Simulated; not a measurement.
# ZnS: a single point and what it writes

The system is ZnS, a database structure at a slightly changed volume. Wanted, at the geometry given: gap or metal, charges, bonding, and the stress on the cell.

Computed, not measured: unnamed code, DFT, r2SCAN, no spin polarisation, plane waves, PAW.

**Measured values to compare with.**

A printed reference work, monograph reports, for a bulk crystal of ZnS at 4 K: band gap 3.911 eV (direct).

The runs below are set against these values where they give the same quantity.

## 1. The structure

Symmetry: P6_3mc, No. 186, hexagonal system. Conventional cell: a = 3.835 Å, b = 3.835 Å, c = 12.561 Å, α = 90.00°, β = 90.00°, γ = 120.00°. Around Zn (site symmetry 3m) lie 4 S at 2.35 to 2.36 Å. Around S (site symmetry 3m) lie 4 Zn at 2.35 to 2.36 Å.

Its coordinates follow in the input file.

It is a restart: the density comes from an earlier run on this cell.

## 2. Self-consistent run

The input, input.yaml:

```yaml
crystal:
  lattice:
    - [3.835089, 0.0, 0.0]
    - [-1.9175445, 3.3212892, 0.0]
    - [0.0, 0.0, 12.56057609]
  atoms:
    - { symbol: Zn, position: [0.0, 0.0, 0.0] }
    - { symbol: Zn, position: [0.0, 0.0, 0.5] }
    - { symbol: Zn, position: [0.33333, 0.66667, 0.25] }
    - { symbol: Zn, position: [0.66666, 0.33333, 0.75] }
    - { symbol: S, position: [0.0, 0.0, 0.1875] }
    - { symbol: S, position: [0.0, 0.0, 0.6875] }
    - { symbol: S, position: [0.33333, 0.66667, 0.4375] }
    - { symbol: S, position: [0.66666, 0.33333, 0.9375] }
  symmetry: { tolerance: 0.0003 }
kpoints:
  mp_grid: { grid: [8, 8, 2], shift: [0, 0, 0] }
  band_path:
    path:
      - [0.0, 0.0, 0.0]
      - [0.5, 0.0, 0.0]
      - [0.33333333, 0.33333333, 0.0]
      - [0.0, 0.0, 0.0]
      - [0.0, 0.0, 0.5]
      - [0.5, 0.0, 0.5]
      - [0.33333333, 0.33333333, 0.5]
      - [0.0, 0.0, 0.5]
    npoints: 7
magnetization:
  spin_polarized: false
scf:
  occupations: { method: fermi_dirac }
  lower_state_search: "off"
  max_iter: 200
hamiltonian:
  pseudopotentials: { kind: paw }
  xc: r2scan
basis:
  ecutwfc: 500
  fft_grid_basis: typed
output:
  forces: true
  stress: true
  eigenvalues: true
  bader: true
  populations: true
  elf: true
  write_potential: true
  volumetric_format: npy
  dos:
    e_range: [-12, 8]
    de: 0.05
    projected: { site_lists: { S: [S], Zn: [Zn] } }
checkpoint:
  read: saved_state
```

The log of the run:

```text
Warning: the atoms were moved onto the symmetric positions of the space group found under crystal.symmetry.tolerance 3.0e-4 (fractional; no operation is sought that the atoms, as they stand in a round, miss by more than twice it, and no atom is moved by as much as it), and the run uses the moved positions. Before a round's move an operation carried an atom to 2.88e-5 Å from where it should land, the largest such distance. Atom 2 (counting from 0) moved farthest, by 2.21e-5 Å; the longest move in fractions of the cell, of whichever atom, is 0.02 of the tolerance, in 1 round. To run the atoms as typed, lower crystal.symmetry.tolerance until the operations that they miss are no longer found, or set crystal.symmetry.detect: false (a key that needs symmetry detection or time reversal refuses this as the deck is read). The positions used, in the order of the run's atom list: position: [-2.7755575615628914e-17, 0.0, 0.0]; position: [-2.7755575615628914e-17, 0.0, 0.5]; position: [0.3333333333333333, 0.6666666666666666, 0.25]; position: [0.6666666666666667, 0.3333333333333333, 0.75]; position: [-2.7755575615628914e-17, 0.0, 0.1875]; position: [-2.7755575615628914e-17, 0.0, 0.6875]; position: [0.3333333333333333, 0.6666666666666666, 0.4375]; position: [0.6666666666666667, 0.3333333333333333, 0.9375]; The lattice was moved too: crystal.lattice misses the space group found at crystal.symmetry.tolerance 3.0e-4 in a digit that the deck types, which is why this is a warning: making the lattice exact moves one of its numbers by a whole unit of that number's last typed decimal, or more. The operation that it misses by the most changes a squared length by the fraction 2.45e-6. The run uses the lattice that is a stretch of the typed one, with no rotation, onto the one that keeps every operation to a double's rounding (on a very oblique basis the stretch itself rounds by more); the deck's lattice vector that moved farthest moved by 2.71e-6 Å. To run the lattice as typed, set crystal.symmetry.tolerance under 2.45e-6, the least fraction by which an operation that the lattice misses changes a squared length (the same key also sets how far an atom may lie from its image, so lowering it can lose operations that the atoms keep only within it), or set crystal.symmetry.detect: false, as for the atoms. crystal.lattice made exact, in Å and degrees: [[3.835091713677557, 0.0, 0.0], [-1.9175458568387784, 3.3212868498879606, 0.0], [0.0, 0.0, 12.56057609]]. Pasted over the deck's crystal.lattice, beside positions in fractional coordinates, it runs the same cell (given as lengths and angles, that cell in the form's own orientation, a rigid turn of the misfit's size from the one run here, for which a checkpoint.post_process_only pass over this run's state can be refused: where this run relaxes nothing, give such a pass this deck's own crystal.lattice, as typed; behind a relaxation, as crystal.lattice, the state's own cell, identity.cell in its checkpoint.json), and a matrix so pasted ends this notice, except on a very skew basis of the lattice, where the rounding of the pasted numbers themselves can read as a misfit: the cell is then moved again, and that move is told again. The lattice as run is in this notice's lattice.as_run_ang field (Run.prep()["deck_notices"] in Python, the deck_notice line of an events file, deck_notices of dft run --dry-run=json, or deck_notices in record.json in the deck's checkpoint.write directory).
Warning: RAYON_NUM_THREADS=1 ignored (pool sized by the plan → 1); use --threads N
Engine: dft, x86_64-unknown-linux-gnu
Pseudopotentials: kind: paw
Pseudopotential: Zn, paw, valence charge 12, recommended cutoff 500 eV (meta_gga), Zn.paw
Pseudopotential: S, paw, valence charge 6, recommended cutoff 500 eV (meta_gga), S.paw
Functional definition: r2SCAN
  parameter k0 = 0.174
  parameter k1 = 0.065
  parameter a1 = 4.9479
  exchange = r2scan_x(k0 = k0, k1 = k1, a1 = a1)
  correlation = r2scan_c
Crystal: 8 atoms, lattice volume = 159.990 Å³
Basis set: ecut = 500 eV, 3987 PW (Γ), exchange–correlation on 120×120×384 points (64 copies of the dense FFT grid, shifted against one another)
Bands: 44, of which v1, the nominal top of the filled ones, is band 36 counted from 1 (35 counted from 0)
Symmetry: 12 space group operations
Space group: P63mc (ITA 186), of the structure as read, at distance tolerance 1.6e-3 Å
k-points: 20 of 128
Non-local potential: Zn, projectors of the file, l = 0: 2, l = 1: 2, l = 2: 3, l = 3: 1
Non-local potential: S, projectors of the file, l = 0: 2, l = 1: 2, l = 2: 2
PAW form: soft (Blöchl's): semilocal exchange-correlation on the pseudo side does not see the compensation charge
PAW frozen core: Zn, regenerated for the run's functional (the file was generated under x = pbe(κ = 0.804, μ = 0.2195149727645171), c = pbe(β = 0.06672455060314922))
PAW frozen core: S, regenerated for the run's functional (the file was generated under x = pbe(κ = 0.804, μ = 0.2195149727645171), c = pbe(β = 0.06672455060314922))
PAW one-centre angular grid: Zn, 590 points (default); XC on 261 of its mesh's 2673 points in the sphere
PAW one-centre angular grid: S, 302 points (default); XC on 160 Gauss nodes
Initial density: read from a saved state, or passed on in memory by an earlier SCF of this step, an earlier step, the calling program or the single point that the run made first
Initial wavefunctions: pseudopotential atomic-orbital guess
Functional: x = r2scan, c = r2scan; τ floored in thin density (d = 2e-4 eV/Å³)
iter 1 solved again at ethr=8.97e-7 eV; its pass at ethr=3.10e-3 eV (dr2=6.46e-4 eV) is discarded
SCF iter   1: F=-16933.774232 eV  HF=-16933.773694 eV  |F-HF|=5.38e-4  |Δ(HF+E_count)|=         —  Δρ=1.01e-3  dr2=4.33e-4  dr2_τ=1.66e-3  ethr=8.97e-7  ⟨swp⟩=3.0  Hψ=6161  notcnv=0
preconditioner: auto → Resta (q_TF=auto, 2.388 Å⁻¹)  ε∞=6.0  [insulator: Δε(μ)=2.642 eV  Ē_g=11.179 eV  σ=0.100 eV  W_gap=1.00  n_scr=38 (ndim 8)  ℏωp=24.9 eV  f_vac=0.035  D(μ)=0.00/eV (n_scr^D=0)  ε∞_Penn≈6.0]
SCF iter   2: F=-16933.774465 eV  HF=-16933.774218 eV  |F-HF|=2.47e-4  |Δ(HF+E_count)|=   5.24e-4  Δρ=5.21e-4  dr2=1.26e-4  dr2_τ=3.57e-5  ethr=6.01e-7  ⟨swp⟩=2.0  Hψ=1680  notcnv=0
SCF iter   3: F=-16933.774464 eV  HF=-16933.774487 eV  |F-HF|=2.29e-5  |Δ(HF+E_count)|=   2.69e-4  Δρ=1.98e-4  dr2=4.49e-5  dr2_τ=2.42e-6  ethr=1.76e-7  ⟨swp⟩=2.0  Hψ=1680  notcnv=0
SCF iter   4: F=-16933.774410 eV  HF=-16933.774407 eV  |F-HF|=2.19e-6  |Δ(HF+E_count)|=   7.98e-5  Δρ=6.81e-5  dr2=5.29e-6  dr2_τ=3.86e-7  ethr=6.23e-8  ⟨swp⟩=2.0  Hψ=1520  notcnv=0
SCF iter   5: F=-16933.774411 eV  HF=-16933.774410 eV  |F-HF|=5.10e-7  |Δ(HF+E_count)|=   2.67e-6  Δρ=1.44e-5  dr2=3.73e-7  dr2_τ=5.52e-8  ethr=7.35e-9  ⟨swp⟩=2.3  Hψ=1591  notcnv=0
SCF iter   6: F=-16933.774411 eV  HF=-16933.774411 eV  |F-HF|=5.49e-8  |Δ(HF+E_count)|=   5.66e-7  Δρ=4.94e-6  dr2=3.67e-8  dr2_τ=2.08e-9  ethr=1.39e-10  ⟨swp⟩=9.4  Hψ=6525  notcnv=0
SCF 1 converged in 6 iterations: F = -16933.774411 eV  dr2 = 3.67e-8
NSCF: frozen V_eff on 50 k-points
SCF converged after 6 iterations
Free energy (F): -16933.774411 eV
Harris-Foulkes:  -16933.774411 eV  (|F-HF|=5.49e-8)
Internal energy: -16933.774410 eV  (E = F + TS)
E sigma→0 (E₀):  -16933.774411 eV
Entropy (-TS):   -0.000000 eV (-0.000 meV/atom)
Fermi energy:    6.761851 eV
--- Per-component energies (eV) ---
  E_band       = -19.602447
  E_kinetic    = 947.990631
  E_local      = -8228.085261  (includes V_loc(G=0)·N_el)
  E_nonlocal   = 2587.246205
  E_hartree    = 3450.581181
  E_xc         = -861.835541
  E_vxc        = -591.067295  (∫ρ·V_xc dr)
  E_paw        = -9840.789600  (= ΣΔE_a)
  E_vpaw       = -1666.099607  (= ΣTr[D̂ρ^β])
  E_aug_tail   = -0.000286  (compensation charges beyond the density's cutoff)
  E_vtau       = 29.254303  (kinetic-family band-sum trace: ∫τ·v_τ [+ j·A + Jᵃ·Aᵃ] dr)
  E_ewald      = -4987.712197
  E_core_change = -1.169542  (= ΣΔE_core)
  E_smearing   = -0.000000  (= −TS)
  E_closure    = 0.000000  (closes the sum)
  Σ components = -16933.774411   (vs F -16933.774411, Δ=0.00e0)
--- Forces (eV/Å), atoms counted from 1 ---
  atom   1  Zn    -0.00000000     0.00000000     0.01820749
  atom   2  Zn     0.00000000    -0.00000000     0.01820749
  atom   3  Zn    -0.00000000     0.00000000     0.00746220
  atom   4  Zn     0.00000000    -0.00000000     0.00746220
  atom   5  S      0.00000000    -0.00000000    -0.04002795
  atom   6  S     -0.00000000     0.00000000    -0.04002795
  atom   7  S      0.00000000     0.00000000     0.01442873
  atom   8  S      0.00000000    -0.00000000     0.01442873
  max |Σ_I F_I| component: 1.41e-4 eV/Å
--- Stress (GPa, compression-positive) ---
       -1.555670       0.000000      -0.000000
        0.000000      -1.555670       0.000000
       -0.000000       0.000000      -1.706456
  P = ⅓ Tr σ = -1.6059 GPa (-16.059 kbar)
--- Band table (eV; the first three rows and the last of 20) ---
  k-point 0: bands = ["-8.2507", "-7.8352", "-7.8228", "-7.3291", "-1.1044", "-1.1008", "-1.1008", "-1.0601", "-1.0601", "-1.0592", "-1.0464", "-1.0367", "-1.0367", "-0.9984", "-0.9984", "-0.6062", "-0.6062", "-0.5993", "-0.5993", "-0.5707", "-0.5707", "-0.5554", "-0.5554", "-0.3936", "0.0306", "2.5036", "2.5180", "4.4641", "4.4641", "4.8675", "4.8675", "4.8855", "4.8855", "5.3006", "5.3406", "5.3406", "7.9826", "9.0122", "9.2186", "9.4654", "12.1683", "12.1683", "12.2910", "12.4582"]
  k-point 1: bands = ["-8.1337", "-8.1337", "-7.4857", "-7.4857", "-1.1030", "-1.1030", "-1.0860", "-1.0860", "-1.0860", "-1.0860", "-1.0120", "-1.0120", "-1.0120", "-1.0120", "-0.8247", "-0.8247", "-0.6027", "-0.6027", "-0.6027", "-0.6027", "-0.5630", "-0.5630", "-0.5630", "-0.5630", "0.9657", "0.9657", "4.2334", "4.2334", "4.5808", "4.5808", "4.5808", "4.5808", "5.1977", "5.1977", "5.1977", "5.1977", "8.8064", "8.8064", "9.1419", "9.1419", "12.0956", "12.0956", "12.3284", "12.3284"]
  k-point 2: bands = ["-8.1463", "-7.7492", "-7.7368", "-7.2714", "-1.1066", "-1.0877", "-1.0797", "-1.0747", "-1.0633", "-1.0342", "-1.0154", "-1.0108", "-1.0068", "-0.9830", "-0.9674", "-0.6220", "-0.6141", "-0.6087", "-0.5912", "-0.5907", "-0.5718", "-0.5685", "-0.5495", "-0.3603", "0.1859", "2.4572", "2.4730", "3.7296", "4.2220", "4.2387", "4.2808", "4.5404", "4.6793", "4.6917", "5.1691", "5.2117", "8.7360", "9.6873", "9.8406", "10.1201", "11.6011", "11.7243", "11.9646", "12.4454"]
  k-point 19: bands = ["-7.1552", "-7.1552", "-7.0578", "-7.0578", "-1.0202", "-1.0202", "-0.9276", "-0.9276", "-0.8977", "-0.8977", "-0.8356", "-0.8356", "-0.7127", "-0.7127", "-0.6567", "-0.6567", "-0.6056", "-0.6056", "-0.5718", "-0.5718", "-0.3568", "-0.3568", "-0.2937", "-0.2937", "0.6397", "0.6397", "0.8488", "0.8488", "2.1695", "2.1695", "2.7636", "2.7636", "3.3891", "3.3891", "3.8736", "3.8736", "10.1542", "10.1542", "10.8616", "10.8616", "11.7766", "11.7766", "12.2628", "12.2628"]
--- Löwdin populations: 8 sites ---
  site symbol       q [e]
     0     Zn     10.6949
     1     Zn     10.6949
     2     Zn     10.6962
     3     Zn     10.6962
     4      S      7.1161
     5      S      7.1161
     6      S      7.1174
     7      S      7.1174
  spilling = 0.010429 (of n_electrons = 72.000000)
--- Bader charges: 8 sites ---
  site symbol  charge [e]  shift [e]
     0     Zn      0.9701     0.0040
     1     Zn      0.9701     0.0040
     2     Zn      0.9678     0.0040
     3     Zn      0.9678     0.0040
     4      S     -0.9692     0.0040
     5      S     -0.9692     0.0040
     6      S     -0.9687     0.0040
     7      S     -0.9687     0.0040
  estimated error of the sums over rays = 3.6e-4 e
```

Wall time 98 s (1 thread, shared host); peak memory 0.8 GiB.

## 3. Forces and stress

The largest force is 0.040 eV/Å.

Principal stresses (compression positive): -1.71, -1.56, -1.56 GPa; their mean, the pressure, is -1.61 GPa.

## 4. The band path (bands.tsv)

From bands.tsv, levels at the corners of the path, in eV from the valence-band top on the path:

| point | band 34 | band 35 | band 36 | band 37 | band 38 | band 39 |
| --- | --- | --- | --- | --- | --- | --- |
| Γ | -0.04 | 0.00 | 0.00 | 2.64 | 3.67 | 3.88 |
| M | -1.58 | -1.11 | -0.88 | 3.74 | 3.75 | 4.17 |
| K | -1.76 | -1.76 | -1.34 | 4.97 | 5.31 | 5.31 |
| Γ | -0.04 | 0.00 | 0.00 | 2.64 | 3.67 | 3.88 |
| A | -0.14 | -0.14 | -0.14 | 3.47 | 3.47 | 3.80 |
| L | -1.50 | -1.11 | -1.11 | 4.09 | 4.09 | 4.46 |
| H | -1.80 | -1.61 | -1.61 | 4.77 | 4.77 | 5.67 |
| A | -0.14 | -0.14 | -0.14 | 3.47 | 3.47 | 3.80 |

The same bands between the corners:

```
distance (1/Å)  band 36  band 37
          0.00     0.00     2.64
          0.27    -0.17     3.55
          0.54    -0.54     4.15
          0.81    -0.84     3.78
          1.02    -0.96     3.82
          1.18    -1.26     4.20
          1.34    -1.36     4.65
          1.49    -1.34     4.97
          1.80    -1.18     4.73
          2.12    -0.48     4.49
          2.43    -0.07     3.04
          2.62     0.00     2.67
          2.69    -0.03     2.86
          2.76    -0.08     3.15
          2.83    -0.14     3.47
          3.10    -0.33     4.10
          3.37    -0.75     4.26
          3.65    -1.06     4.10
          3.86    -1.14     4.19
          4.01    -1.28     4.75
          4.17    -1.44     4.82
          4.33    -1.61     4.77
          4.64    -1.10     5.01
          4.95    -0.66     4.59
          5.26    -0.22     3.75
```

## 5. States by energy

States per cell by energy window, from dos.tsv and pdos.tsv (tetrahedra; eV from the Fermi level):

| from | to | total | S p | Zn s | Zn d |
| --- | --- | --- | --- | --- | --- |
| -8.0 | -7.0 | 39.83 | 2.41 | 0.38 | 36.85 |
| -7.0 | -6.0 | 2.26 | 1.26 | 0.49 | 0.45 |
| -6.0 | -5.0 | 3.99 | 2.26 | 0.78 | 0.70 |
| -5.0 | -4.0 | 3.33 | 2.52 | 0.20 | 0.39 |
| -4.0 | -3.0 | 6.47 | 5.47 | 0.14 | 0.55 |
| -3.0 | -2.0 | 7.04 | 6.13 | 0.05 | 0.59 |
| -2.0 | -1.0 | 1.09 | 0.96 | 0.00 | 0.10 |
| -1.0 | 0.0 | 0.00 | 0.00 | 0.00 | 0.00 |
| 0.0 | 1.0 | 0.00 | 0.00 | 0.00 | 0.00 |
| 1.0 | 2.0 | 0.03 | 0.00 | 0.02 | 0.00 |
| 2.0 | 3.0 | 1.76 | 0.25 | 0.70 | 0.00 |
| 3.0 | 4.0 | 5.78 | 0.93 | 1.95 | 0.02 |
| 4.0 | 5.0 | 4.31 | 0.60 | 0.98 | 0.01 |

## 6. How the electrons are shared

By element, from the tables in the log (a charge is positive for electrons lost): Löwdin charges also hold the electrons that the projection spills.

| element | atoms | Bader charge (e) | Bader volume (Å³) | Löwdin charge (e) |
| --- | --- | --- | --- | --- |
| Zn | 4 | +0.97 | 13.2 to 13.5 | +1.30 |
| S | 4 | -0.97 | 26.5 to 26.8 | -1.12 |

The Löwdin projection spills 1.0 % of the electrons and depends on the orbitals chosen; where it disagrees with Bader's partition, neither is an observable.

## 7. Maps of the fields

Maps in the plane spanned by b and c at height 0.000 along a (axes of the input's cell), one cell: b runs left to right (12 points from zero), c bottom to top (26 points), 90° apart. These are the smooth PAW fields, not the true ones near the nuclei.

Valence density. Ten steps from '0' (0.00 e/Å³) to '9' (46.40 e/Å³), finer at the low end (step k begins (100^(k/10) - 1)/99 of the way up):
```
531111111113
100001110000
000000000000
000000000000
000000000000
111000000011
222100000122
022100000122
222100000122
211000000011
110000000001
531000000013
973100000137
531111111113
100001110000
000000000000
000000000000
000000000000
111000000011
222100000122
022100000122
222100000122
211000000011
110000000001
531000000013
973100000137
```

ELF. Ten even steps from '0' (0.00) to '9' (0.89):
```
001268886210
211367876311
001246664210
000012321000
321111111112
887521112578
789841114898
029962126992
579861016897
998630003689
222200000222
001111211110
001135653110
001268886210
211367876311
001246664210
000012321000
321111111112
887521112578
789841114898
029962126992
579861016897
998630003689
222200000222
001111211110
001135653110
```

Atoms within 0.2 Å of the plane, in fractions of b and c: Zn at (0.00, 0.00), Zn at (0.00, 0.50), S at (0.00, 0.19), S at (0.00, 0.69).

## 8. Outcome

| quantity | value |
| --- | --- |
| largest force | 0.040 eV/Å on S |
| pressure | -1.6 GPa |
| formation energy (elements from separate runs) | -0.98 eV/atom |
| gap (mesh and path) | 2.64 eV, direct |
| Bader charges | Zn +0.97, S -0.97 e |

The levels show a gap of 2.64 eV, direct at the points sampled. A semilocal functional usually gives too small a gap. By Bader's partition Zn gives up most (+0.97 e) and S takes most (-0.97 e). Set against separate runs on the elements (Zn hcp, alpha-S8 (Fddd)), it forms at -0.98 eV per atom, a bound cell by that test. Forces are small, so the positions are close to relaxed.

Against the measured gap of ZnS, 3.911 eV (direct; 4 K; a printed reference work, monograph), the calculated 2.64 eV is off by -32.4 %. The measured c of this compound is far from this cell's, so the row may belong to another stacking. The calculation is for zero temperature, without spin-orbit coupling, at a pressure of -1.6 GPa, and reads a Kohn-Sham gap on the points sampled.
